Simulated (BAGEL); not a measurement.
# LiBr (SMILES [Li][Br]) at RI-MP2/aug-cc-pVTZ (density fitting with qzvpp-jkfit)

Aim: the energy change on altering one bond length of LiBr at RI-MP2/aug-cc-pVTZ (density fitting with qzvpp-jkfit), from 2 runs. 

The calculation is run with BAGEL 1.2.2.

11 further runs of the same task are left out: 1 that didn't finish, 10 set aside as unsound or not needed. Runs told in other sessions of the task aren't counted.

**What is known from experiment.**

**Q: How long is the bond?**
A: The equilibrium Li–Br distance in the gas-phase molecule is $2.17$ Å, a compiled value [4]. The rotational constant of the $X\,^1\Sigma^+$ ground state, compiled from molecular spectroscopy, is $B_e = 0.5554\ \mathrm{cm^{-1}}$ [6]. The two agree if the lithium is $^7\mathrm{Li}$; with $^6\mathrm{Li}$ the constant would be about 15% larger at the same distance.

**Q: What is the vibrational frequency?**
A: The compiled harmonic constant of the ground state is $\omega_e = 563.2\ \mathrm{cm^{-1}}$ [6]. Another reference work gives $563\ \mathrm{cm^{-1}}$ as the fundamental [1]. That label is doubtful, because anharmonicity puts the fundamental several $\mathrm{cm^{-1}}$ below $\omega_e$. A calculated harmonic frequency is best set beside the first value.

**Q: How strong is the bond?**
A: Reference works give a dissociation energy $D_e$ of $423\ \mathrm{kJ/mol}$, to neutral atoms rather than ions [1], a diatomic bond strength of $418\ \mathrm{kJ/mol}$ [2], and an experimental bond energy of $101\ \mathrm{kcal/mol}$ [3]. In common units these span about $5\ \mathrm{kJ/mol}$, so they suit a general comparison better than a fine test.

**Q: How large is the dipole moment?**
A: Compiled gas-phase values are $7.23$ D [4], $7.27$ D [5] and $24.26 \times 10^{-30}\ \mathrm{C\,m}$ [1]. The last equals the second after conversion, and the whole spread is below 1%.

**Q: What is known of the field gradient at bromine?**
A: The $^{79}\mathrm{Br}$ quadrupole coupling has a magnitude of $37.2\ \mathrm{MHz}$ in a compilation from 1955 [7]. This is an old value, and it does not fix the sign of the gradient.

Sources

[1] a printed reference work, on ionic bonding in gas-phase alkali halide molecules
[2] a printed reference work, on melting points, boiling points and bond dissociation energies
[3] a printed reference work, on polar covalence and bond energies of gaseous halides
[4] a printed reference work, on thermodynamic properties and molecular dipole moments tables
[5] a printed reference work, on bond lengths and dipole moments of small molecules
[6] a printed reference work, on spectroscopic constants of diatomic molecules
[7] a printed reference work, on nuclear quadrupole coupling in diatomic halides

This is context; the session makes no direct comparison.

## Step 1: The structure to begin with

LiBr: 2 atoms, total charge 0, spin state singlet. As SMILES, `[Li][Br]`. Geometry: relaxed at PBE0-D4/def2-TZVP.

Bond lengths: Li1–Br2 2.172 Å.

## Step 2: The energy at RI-MP2/aug-cc-pVTZ (density fitting with qzvpp-jkfit)

File input.json:

```json
{ "bagel" : [

{
  "title" : "molecule",
  "basis" : "aug-cc-pvtz.json",
  "df_basis" : "qzvpp-jkfit",
  "angstrom" : "true",
  "geometry" : [
    { "atom" : "Li", "xyz" : [      -0.910300,       0.277700,      -0.476100 ] },
    { "atom" : "Br", "xyz" : [       0.939700,      -0.337900,       0.480100 ] }
  ]
},

{ "title" : "hf" },

{ "title" : "mp2", "ncore" : 9 }

]}
```

The basis set aug-cc-pVTZ is read from a file made from the Basis Set Exchange's data (not shown).

Run with:

```sh
$ BAGEL_NUM_THREADS=1 BAGEL input.json > input.out
```

Log:

```text
* using 1 threads per process

  ===============================================================
  ===============================================================

  *** Geometry ***

  { "atom" : "Li", "xyz" : [     -1.720218,      0.524777,     -0.899699 ] },
  { "atom" : "Br", "xyz" : [      1.775776,     -0.638538,      0.907258 ] },

  Number of auxiliary basis functions:      317

  Since a DF basis is specified, we compute 2- and 3-index integrals:
    o Being stored without compression. Storage requirement is 0.028 GB

  Number of basis functions:      105
  Number of electrons      :       38

    * METHOD: MOLECULE                             0.17

  *** RHF ***

  === Nuclear Repulsion ===
    25.5866589776

      * DIIS with orbital gradients will be used.

  === RHF iteration (aug-cc-pvtz.json) ===
      0      -2579.93880327          0.00976106           0.05
      1      -2579.99001816          0.00420786           0.05
      2      -2579.99914938          0.00045885           0.05
      3      -2579.99940499          0.00014746           0.05
      4      -2579.99943526          0.00003651           0.05
      5      -2579.99943680          0.00001186           0.06
      6      -2579.99943693          0.00000226           0.05
      7      -2579.99943694          0.00000052           0.05
      8      -2579.99943694          0.00000016           0.05
      9      -2579.99943694          0.00000005           0.05
     10      -2579.99943694          0.00000001           0.05
     11      -2579.99943694          0.00000000           0.05
    * SCF iteration converged.

    * Permanent dipole moment:
           (    2.497653,    -0.831111,     1.290949) a.u.

    * METHOD: HF                                   0.90

  *** RHF ***

  === Nuclear Repulsion ===
    25.5866589776

      * DIIS with orbital gradients will be used.

  === RHF iteration (aug-cc-pvtz.json) ===
      0      -2579.99943694          0.00000000           0.05
    * SCF iteration converged.

    * Permanent dipole moment:
           (    2.497653,    -0.831111,     1.290949) a.u.

  === DF-MP2 calculation ===

    * freezing 9 orbitals
    * 3-index integral transformation done
    * assembly done

      MP2 correlation energy:   -0.2569634902      0.03

      MP2 total energy:       -2580.2564004267

    * METHOD: MP2                                  0.14

  ===============================================================
```

Wall time 1.4 s (1 thread of Arm Neoverse V1, shared host).

## Step 3: The distorted shape at the same level

File job.json:

```json
{ "bagel" : [

{
  "title" : "molecule",
  "basis" : "aug-cc-pvtz.json",
  "df_basis" : "qzvpp-jkfit",
  "angstrom" : true,
  "geometry" : [
    { "atom" : "Li", "xyz" : [      -1.835319,       0.585506,      -0.954210 ] },
    { "atom" : "Br", "xyz" : [       0.939700,      -0.337900,       0.480100 ] }
  ]
},

{
  "title" : "hf"
},

{
  "title" : "mp2",
  "ncore" : 9
}

]}
```

The basis set aug-cc-pVTZ is read from a file made from the Basis Set Exchange's data (not shown).

Run with:

```sh
$ BAGEL_NUM_THREADS=1 BAGEL job.json > job.out
```

Log:

```text
* using 1 threads per process

  ===============================================================
  ===============================================================

  *** Geometry ***

  { "atom" : "Li", "xyz" : [     -3.468250,      1.106446,     -1.803196 ] },
  { "atom" : "Br", "xyz" : [      1.775776,     -0.638538,      0.907258 ] },

  Number of auxiliary basis functions:      317

  Since a DF basis is specified, we compute 2- and 3-index integrals:
    o Being stored without compression. Storage requirement is 0.028 GB

  Number of basis functions:      105
  Number of electrons      :       38

    * METHOD: MOLECULE                             0.17

  *** RHF ***

  === Nuclear Repulsion ===
    17.0576559251

      * DIIS with orbital gradients will be used.

  === RHF iteration (aug-cc-pvtz.json) ===
      0      -2579.87066520          0.00999498           0.05
      1      -2579.93262379          0.00483648           0.05
      2      -2579.94684536          0.00050373           0.05
      3      -2579.94710128          0.00015933           0.05
      4      -2579.94713728          0.00004349           0.05
      5      -2579.94713999          0.00001260           0.05
      6      -2579.94714021          0.00000364           0.05
      7      -2579.94714023          0.00000110           0.05
      8      -2579.94714023          0.00000021           0.05
      9      -2579.94714023          0.00000004           0.05
     10      -2579.94714023          0.00000001           0.05
     11      -2579.94714023          0.00000000           0.05
    * SCF iteration converged.

    * Permanent dipole moment:
           (    4.258792,    -1.417141,     2.201220) a.u.

    * METHOD: HF                                   0.84

  *** RHF ***

  === Nuclear Repulsion ===
    17.0576559251

      * DIIS with orbital gradients will be used.

  === RHF iteration (aug-cc-pvtz.json) ===
      0      -2579.94714023          0.00000000           0.05
    * SCF iteration converged.

    * Permanent dipole moment:
           (    4.258792,    -1.417141,     2.201220) a.u.

  === DF-MP2 calculation ===

    * freezing 9 orbitals
    * 3-index integral transformation done
    * assembly done

      MP2 correlation energy:   -0.2551145143      0.03

      MP2 total energy:       -2580.2022547441

    * METHOD: MP2                                  0.14

  ===============================================================
```

Wall time 1.3 s (1 thread of Arm Neoverse V1, shared host).

## Step 4: Outcome

At RI-MP2/aug-cc-pVTZ (density fitting with qzvpp-jkfit), 9 core orbitals frozen:

| quantity | value |
| --- | --- |
| first shape: total energy | -2580.25640 Eh |
| first shape: correlation energy (9 core orbitals frozen) | -257.0 mEh |
| distorted shape: total energy | -2580.20225 Eh |
| distorted shape: correlation energy (9 core orbitals frozen) | -255.1 mEh |
| energy change with the Li1–Br2 bond stretched from 2.172 to 3.257 Å | 1.473 eV |

**Reading.** With the Li1–Br2 bond stretched from 2.172 to 3.257 Å the energy rises by 1.47 eV (34 kcal/mol). The first shape isn't relaxed at this level, so the change isn't measured from a minimum.
